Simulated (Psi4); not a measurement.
**B2PLYP/cc-pVQZ (density fitting, density fitting for correlation, sweep point 6) run of NClO (nitrosyl chloride)**

Aim: the vertical ionisation energy of NClO (nitrosyl chloride) at B2PLYP/cc-pVQZ (density fitting, density fitting for correlation, sweep point 6), from 2 runs. 

Program for the calculation: Psi4 1.11.

**Experimental background.**

Nitrosyl chloride is a bent triatomic molecule in which nitrogen is the central atom, bonded to oxygen and to chlorine. The properties below refer to the gas and are compiled values from reference works.

The Cl–N–O angle is 113.3° in the r0 structure, which is an effective geometry for the ground vibrational level [6]. The rotational constants of that level are A0 = 2.849 cm⁻¹, B0 = 0.191 cm⁻¹ and C0 = 0.179 cm⁻¹ [6]. Since B0 and C0 differ by only 0.012 cm⁻¹ while A0 is some fifteen times larger, the molecule is a near-prolate asymmetric top. Its total dipole moment is 1.9 D [5], and its first ionisation energy is 10.87 ± 0.01 eV [4].

The enthalpy of formation of the gas from the elements is 51.71 kJ/mol at 298.15 K [1]; a second work lists the standard value as 51.7 kJ/mol [3]. For the ideal gas at 0 K it is 12.83 ± 0.2 kcal/mol [2], or about 54 kJ/mol. The difference of about 2 kJ/mol between the two temperatures is in line with the heat contents involved, as the elements together take up slightly more heat on warming than the compound does. Zero-point motion makes the 0 K enthalpy higher, by roughly 0.7 kcal/mol, than the static energy difference between the molecule and its elements.

Sources

[1] a printed reference work, on standard thermodynamic data of inorganic substances
[2] a printed reference work, on enthalpies of formation of small gas molecules
[3] a printed reference work, on standard thermodynamic properties of inorganic substances
[4] a printed reference work, on gas-phase ionization energies and ion thermochemistry of chlorine compounds
[5] a printed reference work, on dielectric and surface properties of inorganic substances
[6] a printed reference work, on rotational constants and geometry of small molecules

This is context; the session makes no direct comparison.

**1. The molecule**

The species is NClO (3 atoms), meant as a singlet with charge 0. SMILES: `O=NCl`. The shape is that of a PBE0-D4/def2-TZVP optimisation.

Bond lengths: O1–N2 1.127 Å, N2–Cl3 1.944 Å. Angles: O1–N2–Cl3 113.9°.

**2. The energy at B2PLYP/cc-pVQZ (density fitting, density fitting for correlation, sweep point 6)**

File job.dat:

```
memory 1.6 GB

molecule {
  0 1
  O      1.000080    -0.338330     0.513880
  N      0.052050    -0.599550    -0.035840
  Cl    -1.052130     0.937900    -0.478040
  symmetry c1
}

set globals {
  reference rks
  puream true
  scf_type df
  dft_radial_points 99
  dft_spherical_points 590
  num_frozen_docc 0
}

e_tot, wfn = energy('b2plyp/cc-pVQZ', return_wfn=True)
```

The run is started by

```console
$ psi4 job.dat job.out -n 1
```

job.out:

```text
[...]
  Running in c1 symmetry.
[...]
  Nuclear repulsion =   86.249462462367376
[...]
  Multiplicity = 1
[...]
  Nalpha       = 16
  Nbeta        = 16
[...]
    Number of basis functions: 169
[...]
   @DF-RKS iter   1:  -589.70433272991465   -4.27093e-01   2.07847e-03 DIIS/ADIIS
[...]
   @DF-RKS iter   9:  -589.74971488192239   -5.62269e-08   4.21351e-07 DIIS
[...]
    Orbital Energies [Eh]
    ---------------------
    Doubly Occupied:
       1A   -102.929539     2A    -19.908595     3A    -15.092259
       4A     -9.916795     5A     -7.556707     6A     -7.551776
       7A     -7.550987     8A     -1.474001     9A     -0.951891
      10A     -0.815994    11A     -0.659081    12A     -0.641009
      13A     -0.640599    14A     -0.382133    15A     -0.378952
      16A     -0.358394
[...]
  @DF-RKS Final Energy:  -589.74971488192239
   => Energetics <=
    Nuclear Repulsion Energy =             86.2494624623673758
    One-Electron Energy =                -983.4976018585663269
    Two-Electron Energy =                 328.3025439204200779
    DFT Exchange-Correlation Energy =     -20.8041194061436272
    Empirical Dispersion Energy =           0.0000000000000000
    VV10 Nonlocal Energy =                  0.0000000000000000
    Total Energy =                       -589.7497148819225004
[...]
 Multipole Moments:
 ------------------------------------------------------------------------------------
     Multipole            Electronic (a.u.)      Nuclear  (a.u.)        Total (a.u.)
 ------------------------------------------------------------------------------------
 L = 1.  Multiply by 2.5417464519 to convert [e a0] to [Debye]
 Dipole X            :         -0.2187913            0.7519124            0.5331211
 Dipole Y            :          0.1038978           -0.5940577           -0.4901599
 Dipole Z            :         -0.0000000            0.0000000           -0.0000000
 Magnitude           :                                                    0.7242064
[...]
```

It took 16 s on 1 thread of Intel Xeon at 2.70GHz, shared host; peak memory 1.1 GiB.

**3. The doublet cation at the same level**

File clno.in:

```
memory 1600 mb

molecule {
  1 2
  O      1.000080    -0.338330     0.513880
  N      0.052050    -0.599550    -0.035840
  Cl    -1.052130     0.937900    -0.478040
  symmetry c1
}

set {
  basis cc-pVQZ
  reference uks
  puream true
  scf_type df
  dft_radial_points 99
  dft_spherical_points 590
  num_frozen_docc 0
  maxiter 100
}

energy('b2plyp')
```

The run is started by

```console
$ psi4 -n 1 clno.in clno.out
```

clno.out:

```text
[...]
  Running in c1 symmetry.
[...]
  Nuclear repulsion =   86.249462462367376
[...]
  Multiplicity = 2
[...]
  Nalpha       = 16
  Nbeta        = 15
[...]
    Number of basis functions: 169
[...]
   @DF-UKS iter   1:  -589.26055615049859    1.66833e-02   2.35871e-03 DIIS/ADIIS
[...]
   @DF-UKS iter  18:  -589.34761703222466   -3.50805e-07   3.15784e-07 DIIS
[...]
   @S^2 Observed:                8.067005603E-01
[...]
    Orbital Energies [Eh]
    ---------------------
    Alpha Occupied:
       1A   -103.279535     2A    -20.264936     3A    -15.425085
       4A    -10.261825     5A     -7.914108     6A     -7.893096
       7A     -7.892304     8A     -1.801025     9A     -1.284877
      10A     -1.138980    11A     -0.993331    12A     -0.965671
      13A     -0.952956    14A     -0.713631    15A     -0.687349
      16A     -0.686548
    Alpha Virtual:
      17A     -0.375666    18A     -0.335674    19A     -0.035504
      20A      0.028413    21A      0.052718    22A      0.053065
      23A      0.067335    24A      0.093020    25A      0.095797
[...]
  @DF-UKS Final Energy:  -589.34761703222466
   => Energetics <=
    Nuclear Repulsion Energy =             86.2494624623673758
    One-Electron Energy =                -973.1295661368097853
    Two-Electron Energy =                 318.1505799906520338
    DFT Exchange-Correlation Energy =     -20.6180933484342539
    Empirical Dispersion Energy =           0.0000000000000000
    VV10 Nonlocal Energy =                  0.0000000000000000
    Total Energy =                       -589.3476170322246617
[...]
 Multipole Moments:
 ------------------------------------------------------------------------------------
     Multipole            Electronic (a.u.)      Nuclear  (a.u.)        Total (a.u.)
 ------------------------------------------------------------------------------------
 L = 1.  Multiply by 2.5417464519 to convert [e a0] to [Debye]
 Dipole X            :         -0.3099189            0.7519124            0.4419935
 Dipole Y            :          0.1621780           -0.5940577           -0.4318797
 Dipole Z            :         -0.0000000            0.0000000           -0.0000000
 Magnitude           :                                                    0.6179630
[...]
```

Wall time 37 s (1 thread of Intel Xeon at 2.70GHz, shared host); peak memory 1.1 GiB.

**4. Outcome**

Level: B2PLYP/cc-pVQZ (density fitting, density fitting for correlation, sweep point 6).

```
                                                                quantity          value
                                              singlet NClO: total energy  -590.01288 Eh
                         singlet NClO: HOMO energy (SCF part's orbitals)       -9.75 eV
                         singlet NClO: LUMO energy (SCF part's orbitals)       -1.89 eV
                       singlet NClO: HOMO–LUMO gap (SCF part's orbitals)        7.86 eV
                                            doublet cation: total energy  -589.59875 Eh
doublet cation: HOMO energy (SCF part's orbitals) (highest over α and β)      -18.26 eV
 doublet cation: LUMO energy (SCF part's orbitals) (lowest over α and β)      -12.16 eV
                                                    doublet cation: ⟨S²⟩          0.807
                      vertical ionisation energy (to the doublet cation)      11.269 eV
```

**Reading.** The vertical ionisation energy comes to 11.27 eV (1087 kJ/mol). The negative HOMO energy of the first species, 9.75 eV, lies 1.52 eV below that difference.
